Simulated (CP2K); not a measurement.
**Pade/SZV-MOLOPT-SR-GTH (core potential) run of SiH3Br (SMILES [SiH3]Br)**

What is the energy change on altering one bond length of SiH3Br at Pade/SZV-MOLOPT-SR-GTH (core potential)? 

The calculation is run with CP2K 2026.2.

3 further runs of the same task are left out: 1 that didn't finish, 2 set aside as unsound or not needed.

**Experimental background.**

All values here refer to gaseous SiH₃Br and are taken from reference compilations.

Microwave spectroscopy gives the Si–Br bond length. One compilation lists 2.210 Å [4]; another lists 2.209 Å [3], an old value that is labelled as an equilibrium length but is probably an effective one. An effective length includes zero-point motion and would normally exceed the minimum-energy distance by a few thousandths of an ångström, more than the difference between the two entries.

Four of the molecule's six fundamentals, all from vibrational spectroscopy, are given here. The two Si–H stretches nearly coincide, with the symmetric ν₁ (a₁) at 2200 cm⁻¹ and the degenerate ν₄ (e) at 2196 cm⁻¹ [2]. The symmetric SiH₃ deformation ν₂ (a₁) lies at 930 cm⁻¹, and the Si–Br stretch ν₃ (a₁) at 430 cm⁻¹ [2]. These are observed transitions, not harmonic frequencies. Anharmonicity matters most for the Si–H stretches, whose harmonic wavenumbers lie higher by roughly 80 cm⁻¹, far more than the separation of ν₁ and ν₄.

Gas-phase measurement of the electric dipole moment gives a total of 1.33 ± 0.03 D [1].

Photoelectron spectroscopy of the gas gives a Si 2p binding energy of 108.0 eV [5], quoted as one energy for the 2p level as a whole.

Sources

[1] a printed reference work, on gas-phase electric dipole moments of inorganic molecules
[2] a printed reference work, on vibrational frequencies of small polyatomic molecules
[3] a printed reference work, on microwave rotational spectra and molecular bond lengths
[4] a printed reference work, on gas-phase molecular structures of inorganic molecules
[5] a printed reference work, on core-level binding energies from photoelectron spectroscopy

The runs below aren't set against these values.

## Step 1: Starting point

SiH3Br: 5 atoms, total charge 0, spin state singlet. As SMILES, `[SiH3]Br`. The coordinates come from a PBE0-D4/def2-TZVP relaxation.

Bond lengths: Si1–Br2 2.219 Å, Si1–H3 1.481 Å, Si1–H4 1.481 Å, Si1–H5 1.481 Å. Angles: Br2–Si1–H3 108.4°, Br2–Si1–H4 108.4°, Br2–Si1–H5 108.4°, H3–Si1–H4 110.5°, H3–Si1–H5 110.5°, H4–Si1–H5 110.5°.

## Step 2: A single-point energy at Pade/SZV-MOLOPT-SR-GTH (core potential)

Input file molecule.inp:

```
&FORCE_EVAL
  METHOD QUICKSTEP
  &DFT
    BASIS_SET_FILE_NAME BASIS_MOLOPT
    POTENTIAL_FILE_NAME GTH_POTENTIALS
    CHARGE 0
    MULTIPLICITY 1
    &QS
      METHOD GPW
      EPS_DEFAULT 1.0E-10
    &END QS
    ! real-space grids
    &MGRID
      CUTOFF 400
      REL_CUTOFF 50
      NGRIDS 4
    &END MGRID
    &POISSON
      PERIODIC NONE
      POISSON_SOLVER MULTIPOLE
    &END POISSON
    &SCF
      SCF_GUESS ATOMIC
      EPS_SCF 1.0E-06
      MAX_SCF 50
      &OT ON
        MINIMIZER CG
        PRECONDITIONER FULL_ALL
      &END OT
      &OUTER_SCF
        EPS_SCF 1.0E-06
        MAX_SCF 10
      &END OUTER_SCF
    &END SCF
    ! functional
    &XC
      &XC_FUNCTIONAL PADE
      &END XC_FUNCTIONAL
    &END XC
    ! extra output
    &PRINT
      &MOMENTS
        PERIODIC F
        REFERENCE COM
        MAX_MOMENT 1
      &END MOMENTS
      &MO_CUBES
        NLUMO 5
        NHOMO -1
        WRITE_CUBE F
      &END MO_CUBES
      &HIRSHFELD OFF
      &END HIRSHFELD
    &END PRINT
  &END DFT
  ! structure
  &SUBSYS
    ! box in angstrom
    &CELL
      ABC [angstrom] 9.9 9.2 9.3
      PERIODIC NONE
    &END CELL
    &COORD
      Si    -0.147420     0.056100    -0.043220
      Br     1.853020    -0.705130     0.543250
      H     -1.064550    -0.105170     1.107850
      H     -0.625550    -0.731350    -1.202270
      H     -0.015510     1.485560    -0.405610
    &END COORD
    &TOPOLOGY
      &CENTER_COORDINATES
      &END CENTER_COORDINATES
    &END TOPOLOGY
    &KIND Si
      BASIS_SET SZV-MOLOPT-SR-GTH-q4
      POTENTIAL GTH-PADE-q4
    &END KIND
    &KIND Br
      BASIS_SET SZV-MOLOPT-SR-GTH-q7
      POTENTIAL GTH-PADE-q7
    &END KIND
    &KIND H
      BASIS_SET SZV-MOLOPT-SR-GTH-q1
      POTENTIAL GTH-PADE-q1
    &END KIND
  &END SUBSYS
&END FORCE_EVAL

&GLOBAL
  PROJECT_NAME molecule
  RUN_TYPE ENERGY
  PRINT_LEVEL MEDIUM
&END GLOBAL
```

Launch:

```bash
$ OMP_NUM_THREADS=1 cp2k.psmp -i molecule.inp > molecule.out 2>&1
```

The log of the run:

```text
CP2K| version string:                                       CP2K version 2026.2
[...]
 GLOBAL| Method name                                                        CP2K
[...]
 GLOBAL| Run type                                                         ENERGY
[...]
 DFT| Spin restricted Kohn-Sham (RKS) calculation                            RKS
 DFT| Multiplicity                                                             1
[...]
 DFT| Charge                                                                   0
[...]
 FUNCTIONAL| PADE:
 QS| Method:                                                                 GPW
[...]
 QS| Density cutoff [a.u.]:                                                200.0
[...]
 QS| Relative density cutoff [a.u.]:                                        25.0
[...]
                             - Atoms:                                          5
[...]
                             - Spherical basis functions:                     11
[...]
 Number of electrons:                                                         14
[...]
     1 OT CG       0.15E+00    0.2     0.57451569       -18.0603443444 -1.81E+01
[...]
    24 OT CG       0.90E-01    0.3     0.00000095       -19.0735122720 -5.55E-12
  *** SCF run converged in    24 steps ***
[...]
  Overlap energy of the core charge distribution:               0.00000003242786
  Self energy of the core charge distribution:                -42.13470389858927
  Core Hamiltonian energy:                                      9.93211526248552
  Hartree energy:                                              17.87004754217466
  Exchange-correlation energy:                                 -4.74097121053067
  Total energy:                                               -19.07351227203190
[...]
                     Mulliken Population Analysis
 #  Atom  Element  Kind  Atomic population                           Net charge
       1     Si       1          4.060165                             -0.060165
       2     Br       2          7.236451                             -0.236451
       3     H        3          0.901385                              0.098615
       4     H        3          0.901442                              0.098558
       5     H        3          0.900557                              0.099443
 # Total charge                             14.000000                 -0.000000
[...]
  Dipole moment [Debye]
    X= -0.2191384E+01 Y=  0.8401061E+00 Z= -0.6441887E+00  Total=      2.4337056
[...]
 HOMO - LUMO gap [eV] :    6.112421
 ENERGY| Total FORCE_EVAL ( QS ) energy [hartree]            -19.073512272031898
[...]
```

Run time: 11 s. Hardware: 1 thread of Arm Neoverse V2, shared host; peak memory 0.67 GiB.

## Step 3: The distorted shape, same level

Input file job.inp:

```
&GLOBAL
  PROJECT_NAME job
  RUN_TYPE ENERGY
  PRINT_LEVEL MEDIUM
&END GLOBAL

&FORCE_EVAL
  METHOD QUICKSTEP
  &DFT
    BASIS_SET_FILE_NAME BASIS_MOLOPT
    POTENTIAL_FILE_NAME GTH_POTENTIALS
    CHARGE 0
    MULTIPLICITY 1
    ! Quickstep
    &QS
      METHOD GPW
      EPS_DEFAULT 1.0E-10
    &END QS
    ! real-space grids
    &MGRID
      CUTOFF 400
      REL_CUTOFF 50
      NGRIDS 4
    &END MGRID
    ! no periodic images
    &POISSON
      PERIODIC NONE
      POISSON_SOLVER MULTIPOLE
    &END POISSON
    &SCF
      SCF_GUESS ATOMIC
      EPS_SCF 1.0E-06
      MAX_SCF 100
      ADDED_MOS 5
      &DIAGONALIZATION
        ALGORITHM STANDARD
      &END DIAGONALIZATION
      &MIXING
        METHOD PULAY_MIXING
        ALPHA 0.2
        NBUFFER 8
      &END MIXING
    &END SCF
    &XC
      &XC_FUNCTIONAL PADE
      &END XC_FUNCTIONAL
    &END XC
    ! extra output
    &PRINT
      &MOMENTS
        PERIODIC F
        REFERENCE COM
        MAX_MOMENT 1
      &END MOMENTS
      &MO ON
        ENERGIES T
        OCCUPATION_NUMBERS T
        NDIGITS 6
        &EACH
          QS_SCF 0
        &END EACH
        ADD_LAST NUMERIC
      &END MO
      &HIRSHFELD OFF
      &END HIRSHFELD
    &END PRINT
  &END DFT
  &SUBSYS
    &CELL
      ABC [angstrom] 9.9 9.5 9.7
      PERIODIC NONE
    &END CELL
    &COORD
      SCALED T
      Si   0.44528737   0.47864232   0.51833325
      Br   0.64735202   0.39851284   0.57879407
      H    0.35264798   0.46166653   0.63700026
      H    0.38250394   0.37088821   0.36299974
      H    0.45861162   0.62911179   0.48097345
    &END COORD
    &KIND Si
      BASIS_SET SZV-MOLOPT-SR-GTH-q4
      POTENTIAL GTH-PADE-q4
    &END KIND
    &KIND Br
      BASIS_SET SZV-MOLOPT-SR-GTH-q7
      POTENTIAL GTH-PADE-q7
    &END KIND
    &KIND H
      BASIS_SET SZV-MOLOPT-SR-GTH-q1
      POTENTIAL GTH-PADE-q1
    &END KIND
  &END SUBSYS
&END FORCE_EVAL
```

Launch:

```bash
$ OMP_NUM_THREADS=1 cp2k.psmp -i job.inp -o job.out
```

The log of the run, shortened:

```text
CP2K| version string:                                       CP2K version 2026.2
[...]
 GLOBAL| Method name                                                        CP2K
[...]
 GLOBAL| Run type                                                         ENERGY
[...]
 DFT| Spin restricted Kohn-Sham (RKS) calculation                            RKS
 DFT| Multiplicity                                                             1
[...]
 DFT| Charge                                                                   0
[...]
 FUNCTIONAL| PADE:
 QS| Method:                                                                 GPW
[...]
 QS| Density cutoff [a.u.]:                                                200.0
[...]
 QS| Relative density cutoff [a.u.]:                                        25.0
[...]
                             - Atoms:                                          5
[...]
                             - Spherical basis functions:                     11
[...]
 Number of electrons:                                                         14
[...]
     1 NoMix/Diag. 0.20E+00    0.2     0.99120141       -18.6244057090 -1.86E+01
[...]
    12 Pulay/Diag. 0.20E+00    0.3     0.00000094       -19.0305810226  3.81E-06
  *** SCF run converged in    12 steps ***
[...]
  Overlap energy of the core charge distribution:               0.00000002229482
  Self energy of the core charge distribution:                -42.13470389858927
  Core Hamiltonian energy:                                      9.88068226575092
  Hartree energy:                                              17.92029549876513
  Exchange-correlation energy:                                 -4.69685491079741
  Total energy:                                               -19.03058102257581
[...]
                     Mulliken Population Analysis
 #  Atom  Element  Kind  Atomic population                           Net charge
       1     Si       1          4.082440                             -0.082440
       2     Br       2          7.237405                             -0.237405
       3     H        3          0.905012                              0.094988
       4     H        3          0.870773                              0.129227
[...]
  Dipole moment [Debye]
    X= -0.2260758E+01 Y=  0.7284285E+00 Z= -0.8078337E+00  Total=      2.5088301
 ENERGY| Total FORCE_EVAL ( QS ) energy [hartree]            -19.030581022575806
[...]
```

It took 4.8 s on 1 thread of Arm Neoverse V2, shared host; peak memory 1.2 GiB.

## Step 4: What came out

At Pade/SZV-MOLOPT-SR-GTH (core potential):

```
                                                          quantity         value
                                         first shape: total energy  -19.07351 Eh
                                        first shape: dipole moment        2.43 D
                                          first shape: HOMO energy      -6.34 eV
                                          first shape: LUMO energy      -0.23 eV
                                        first shape: HOMO–LUMO gap       6.11 eV
                                     distorted shape: total energy  -19.03058 Eh
                                    distorted shape: dipole moment        2.51 D
                                      distorted shape: HOMO energy      -6.14 eV
                                      distorted shape: LUMO energy      -0.17 eV
                                    distorted shape: HOMO–LUMO gap       5.96 eV
energy change with the Si1–H4 bond stretched from 1.481 to 1.925 Å      1.168 eV
```

With the Si1–H4 bond stretched from 1.481 to 1.925 Å the energy rises by 1.17 eV (27 kcal/mol). The first shape isn't relaxed at this level, so the change isn't measured from a minimum. The minimal basis adds a large error of its own.
